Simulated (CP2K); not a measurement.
# One shape, several levels: doublet CS+

Aim: a comparison of 3 runs (UB3LYP/6-31G*, PM3, GFN1-xTB) of doublet CS+. 

The results are computed with CP2K 2026.2.

8 further runs of the same task are left out: 7 that didn't finish, 1 set aside as unsound or not needed.

**Experimental background.**

Carbon monosulfide is a diatomic molecule, described here in the gas phase. The values are compiled ones from reference works.

The equilibrium distance between carbon and sulfur is given as 1.53 Å [5], and a second compilation puts the bond length at 1.5349 Å [7], which rounds to the same figure. The rotational constant of the vibrational ground state, B₀, is 0.817085 cm⁻¹ [9]. Zero-point vibration makes B₀ smaller, by roughly 0.4 %, than the constant Bₑ that follows from a calculated equilibrium bond length.

The electric dipole moment is listed as 1.958 D [4] and as 1.98 D [5], a difference of about 0.02 D.

For the first ionisation energy, one compilation gives 11.33 ± 0.01 eV [1] and another 11.71 eV [2]. The higher figure is an old one and lies well above the usual value of about 11.3 eV, so the lower is to be preferred. Electron spectroscopy gives a vertical ionisation energy of 11.4 eV for the outermost valence shell [3]; this refers to ionisation at the geometry of the neutral molecule, and is to be compared with a calculation in which the ion is not allowed to relax. The electron affinity is small, at 0.21 eV [6] or 0.20 eV [2].

The energy needed to break the molecule into its atoms is listed as 173.6 ± 3.5 kcal/mol [7], an old value; more recent work places it slightly lower. The proton affinity, which measures the energy released when the gaseous molecule takes up a proton, is 791.5 kJ/mol [8].

Sources

[1] a printed reference work, on ionization potentials of gas-phase molecules
[2] a printed reference work, on absolute electronegativity and hardness of atoms and ligands
[3] a printed reference work, on molecular photoionization in astrophysics and aeronomy
[4] a printed reference work, on electric dipole moments of small molecules
[5] a printed reference work, on bond lengths and dipole moments of small molecules
[6] a printed reference work, on molecular dipole moments, polarizabilities and electron affinities
[7] a printed reference work, on bond lengths and energies of heteronuclear diatomics
[8] a printed reference work, on gas-phase proton affinities of small molecules
[9] a printed reference work, on infrared, rotational and Raman spectroscopy of small molecules

This is context; the session makes no direct comparison.

**1. The structure to begin with**

CS+ has 2 atoms, charge +1, and is taken as a doublet. As SMILES of the parent species, `[C-]#[S+]`. The bond length is the one measured for the parent species. That shape belongs to the parent species and isn't relaxed for this state.

Bond lengths: C1–S2 1.535 Å.

**2. A single-point energy at UB3LYP/6-31G(d) (spherical functions) (run 1)**

Contents of mol.inp:

```
&FORCE_EVAL
 METHOD QUICKSTEP
 &DFT
  BASIS_SET_FILE_NAME ./6_31gs.basis
  POTENTIAL_FILE_NAME POTENTIAL
  CHARGE 1
  MULTIPLICITY 2
  UNRESTRICTED_KOHN_SHAM T
  ! Quickstep
  &QS
   METHOD GAPW
   EPS_DEFAULT 1.0E-10
  &END QS
  &MGRID
   CUTOFF 280
   REL_CUTOFF 50
   NGRIDS 4
  &END MGRID
  ! cluster boundary conditions
  &POISSON
   PERIODIC NONE
   POISSON_SOLVER MULTIPOLE
  &END POISSON
  ! self-consistent field
  &SCF
   SCF_GUESS ATOMIC
   EPS_SCF 1.0E-06
   MAX_SCF 40
   &OT
    MINIMIZER DIIS
    PRECONDITIONER FULL_ALL
   &END OT
   &OUTER_SCF
    EPS_SCF 1.0E-06
    MAX_SCF 10
   &END OUTER_SCF
  &END SCF
  ! functional
  &XC
   &XC_FUNCTIONAL
    &HYB_GGA_XC_B3LYP
    &END HYB_GGA_XC_B3LYP
   &END XC_FUNCTIONAL
   &HF
    FRACTION 0.2
    &SCREENING
     EPS_SCHWARZ 1.0E-10
    &END SCREENING
    &MEMORY
     MAX_MEMORY 1050
    &END MEMORY
   &END HF
  &END XC
  ! extra output
  &PRINT
   &MOMENTS
    PERIODIC F
    REFERENCE COM
    MAX_MOMENT 1
   &END MOMENTS
   &MO_CUBES
    NLUMO 5
    NHOMO -1
    WRITE_CUBE F
   &END MO_CUBES
   &LOWDIN ON
   &END LOWDIN
   &HIRSHFELD OFF
   &END HIRSHFELD
  &END PRINT
 &END DFT
 &SUBSYS
  &CELL
   ABC 7 7 8.5
   PERIODIC NONE
  &END CELL
  &COORD
   C      0.000000     0.000000     0.000000
   S      0.000000     0.000000     1.534941
  &END COORD
  &TOPOLOGY
   &CENTER_COORDINATES
   &END CENTER_COORDINATES
  &END TOPOLOGY
  &KIND C
   BASIS_SET 6-31Gs
   POTENTIAL ALL
   LEBEDEV_GRID 194
   RADIAL_GRID 100
  &END KIND
  &KIND S
   BASIS_SET 6-31Gs
   POTENTIAL ALL
   LEBEDEV_GRID 194
   RADIAL_GRID 100
  &END KIND
 &END SUBSYS
&END FORCE_EVAL

&GLOBAL
 PROJECT mol
 RUN_TYPE ENERGY
 PRINT_LEVEL MEDIUM
&END GLOBAL
```

The run is started by

```sh
$ OMP_NUM_THREADS=1 cp2k.psmp -i mol.inp > mol.out 2>&1
```

The log of the run:

```text
CP2K| version string:                                       CP2K version 2026.2
[...]
 GLOBAL| Method name                                                        CP2K
[...]
 GLOBAL| Run type                                                         ENERGY
[...]
 DFT| Spin unrestricted (spin-polarized) Kohn-Sham calculation               UKS
 DFT| Multiplicity                                                             2
[...]
 DFT| Charge                                                                   1
[...]
 FUNCTIONAL| HYB_GGA_XC_B3LYP:
[...]
 QS| Method:                                                                GAPW
[...]
 QS| Density cutoff [a.u.]:                                                140.0
[...]
 QS| Relative density cutoff [a.u.]:                                        25.0
[...]
                             - Atoms:                                          2
[...]
                             - Spherical basis functions:                     32
[...]
 Number of electrons:                                                         11
[...]
     1 OT DIIS     0.15E+00    2.2     0.63675854      -385.7577069659 -3.86E+02
[...]
    23 OT DIIS     0.15E+00    1.2     0.00000084      -435.7877167657  4.80E-10
  *** SCF run converged in    23 steps ***
[...]
  Overlap energy of the core charge distribution:               0.00000357317980
  Self energy of the core charge distribution:               -201.05623874789126
  Core Hamiltonian energy:                                   -236.33182151883437
  Hartree energy:                                              34.50285507167062
  Exchange-correlation energy:                                 -3.43659967610851
  Hartree-Fock Exchange energy:                                -5.95622025284795
[...]
                     Mulliken Population Analysis
 #  Atom  Element  Kind  Atomic population (alpha,beta) Net charge  Spin moment
       1     C        1         3.415113     2.282735     0.302152     1.132378
       2     S        2         7.584887     7.717265     0.697848    -0.132378
 # Total charge and spin       11.000000    10.000000     1.000000     1.000000
[...]
  Dipole moment [Debye]
    X= -0.5288626E-05 Y= -0.8827651E-05 Z= -0.7623400E+00  Total=      0.7623400
[...]
 HOMO - LUMO gap [eV] :    3.788011
 ENERGY| Total FORCE_EVAL ( QS ) energy [hartree]           -435.787716765692721
[...]
```

It took 77 s on 1 thread of Arm Neoverse V1, shared host; peak memory 0.38 GiB.

**3. A single-point energy at PM3 (run 2)**

Contents of gas.inp:

```
&global
  project gas
  run_type ENERGY
  print_level MEDIUM
&end

&force_eval
  method QS
  &dft
    charge 1
    multiplicity 2
    uks T
    &qs
      method PM3
      eps_default 1.0E-10
      &se
        &coulomb
          cutoff [angstrom] 50
          rc_range [angstrom] 0
        &end
        &exchange
          cutoff [angstrom] 50
          rc_range [angstrom] 0
        &end
      &end
    &end
    &poisson
      periodic NONE
      poisson_solver ANALYTIC
    &end
    &scf
      scf_guess ATOMIC
      eps_scf 1.0E-06
      max_scf 40
      &ot ON
        minimizer DIIS
        preconditioner FULL_ALL
      &end
      &outer_scf
        eps_scf 1.0E-06
        max_scf 8
      &end
    &end
    &print
      &moments
        periodic F
        reference COM
        max_moment 1
      &end
      &mo_cubes
        nlumo 3
        nhomo -1
        write_cube F
      &end
      &hirshfeld OFF
      &end
    &end
  &end
  &subsys
    &cell
      abc [angstrom] 10 10 11.5
      periodic NONE
    &end
    &coord
      C      0.000000     0.000000     0.000000
      S      0.000000     0.000000     1.534941
    &end
    &topology
      &center_coordinates
      &end
    &end
  &end
&end
```

The run is started by

```sh
$ OMP_NUM_THREADS=1 cp2k.psmp gas.inp > gas.out
```

The log of the run:

```text
CP2K| version string:                                       CP2K version 2026.2
[...]
 GLOBAL| Method name                                                        CP2K
[...]
 GLOBAL| Run type                                                         ENERGY
[...]
                             - Atoms:                                          2
[...]
                             - Spherical basis functions:                      8
[...]
 Number of electrons:                                                          5
[...]
     1 OT DIIS     0.15E+00    0.0     0.15688799        -9.8636263790 -9.86E+00
[...]
     3 OT DIIS     0.15E+00    0.0     0.00000033       -10.6805244247 -4.03E-11
  *** SCF run converged in     3 steps ***
  Core-core repulsion energy [eV]:                            170.56063293406905
  Core Hamiltonian energy [eV]:                              -413.27567542774068
  Two-electron integral energy [eV]:                          -95.83361483322608
  Electronic energy [eV]:                                    -461.19248284435372
  Total energy [eV]:                                         -290.63184991028470
  Atomic reference energy [eV]:                               304.97352397970144
  Heat of formation [kcal/mol]:                               330.72688707072098
[...]
 SE_DIPOLE| Moment [Debye]         -0.00000029      -0.00000127       0.70846874
 SE_DIPOLE| Derivative [a.u.]       0.00000000       0.00000000       0.00000000
 *** WARNING in qs_scf_post_se.F:140 :: Printing of MO cube files not ***
 *** implemented for Semi-Empirical method.                           ***
 ENERGY| Total FORCE_EVAL ( QS ) energy [hartree]            -10.680524424716459
[...]
```

It took 0.87 s on 1 thread of Arm Neoverse V1, shared host.

**4. The energy at GFN1-xTB (run 3)**

Contents of molecule.xyz:

```xyz
2

C      0.000000     0.000000     0.000000
S      0.000000     0.000000     1.534941
```

Contents of mol.inp:

```
&GLOBAL
 PROJECT mol
 RUN_TYPE ENERGY
 PRINT_LEVEL MEDIUM
&END GLOBAL

&FORCE_EVAL
 METHOD Quickstep
 &DFT
  CHARGE 1
  MULTIPLICITY 2
  LSD T
  &QS
   METHOD XTB
   EPS_DEFAULT 1.0E-10
   &XTB
    GFN_TYPE 1
    CHECK_ATOMIC_CHARGES F
   &END XTB
  &END QS
  &POISSON
   PERIODIC NONE
   POISSON_SOLVER ANALYTIC
  &END POISSON
  &SCF
   SCF_GUESS ATOMIC
   EPS_SCF 1.0E-06
   MAX_SCF 40
   &OT
    MINIMIZER CG
    PRECONDITIONER FULL_SINGLE_INVERSE
   &END OT
   &OUTER_SCF
    EPS_SCF 1.0E-06
    MAX_SCF 10
   &END OUTER_SCF
  &END SCF
  # extra output
  &PRINT
   &MOMENTS
    PERIODIC F
    REFERENCE COM
    MAX_MOMENT 1
   &END MOMENTS
   &MO_CUBES
    NLUMO 3
    NHOMO -1
    WRITE_CUBE F
   &END MO_CUBES
   &HIRSHFELD OFF
   &END HIRSHFELD
  &END PRINT
 &END DFT
 &SUBSYS
  &CELL
   ABC 16 16 17.5
   PERIODIC NONE
  &END CELL
  &TOPOLOGY
   COORD_FILE_NAME molecule.xyz
   COORD_FILE_FORMAT XYZ
   &CENTER_COORDINATES
   &END CENTER_COORDINATES
  &END TOPOLOGY
 &END SUBSYS
&END FORCE_EVAL
```

The run is started by

```sh
$ OMP_NUM_THREADS=1 cp2k.psmp -i mol.inp > mol.out 2>&1
```

The log of the run:

```text
CP2K| version string:                                       CP2K version 2026.2
[...]
 GLOBAL| Method name                                                        CP2K
[...]
 GLOBAL| Run type                                                         ENERGY
[...]
                             - Atoms:                                          2
[...]
                             - Spherical basis functions:                     13
[...]
 Number of electrons:                                                          5
[...]
     1 OT CG       0.80E-01    0.0     0.09928041        -5.0045190181 -5.00E+00
[...]
    15 OT CG       0.40E+00    0.0     0.00000045        -5.0348815056 -1.10E-10
  *** SCF run converged in    15 steps ***
[...]
 TB_DIPOLE| Moment [Debye]          0.00000000       0.00000000      -2.42935173
 TB_DIPOLE| Derivative [a.u.]       0.00000000       0.00000000       0.00000000
[...]
 ENERGY| Total FORCE_EVAL ( QS ) energy [hartree]             -5.034881505605920
[...]
```

Run time: 0.62 s. Hardware: 1 thread of Arm Neoverse V1, shared host.

**5. Overview of the runs**

```
run                                level  scheme            cell  energy (Eh)  HOMO energy (eV)  wall time
  1  UB3LYP/6-31G* (spherical functions)    GAPW     (7, 7, 8.5)  -435.787717            -17.97       77 s
  2                                  PM3       –  (10, 10, 11.5)   -10.680524                 –     0.87 s
  3                             GFN1-xTB       –  (16, 16, 17.5)    -5.034882            -23.28     0.62 s
```

**6. What came out**

```
                                 quantity         value
                      run 3: total energy   -5.03488 Eh
run 3: HOMO energy (highest over α and β)     -23.28 eV
                 run 3: dispersion energy  -0.87 kJ/mol
```

In words: Force-field and semi-empirical energies have zeros of their own, so their totals don't compare. All runs together took 78 s, the longest 77 s.
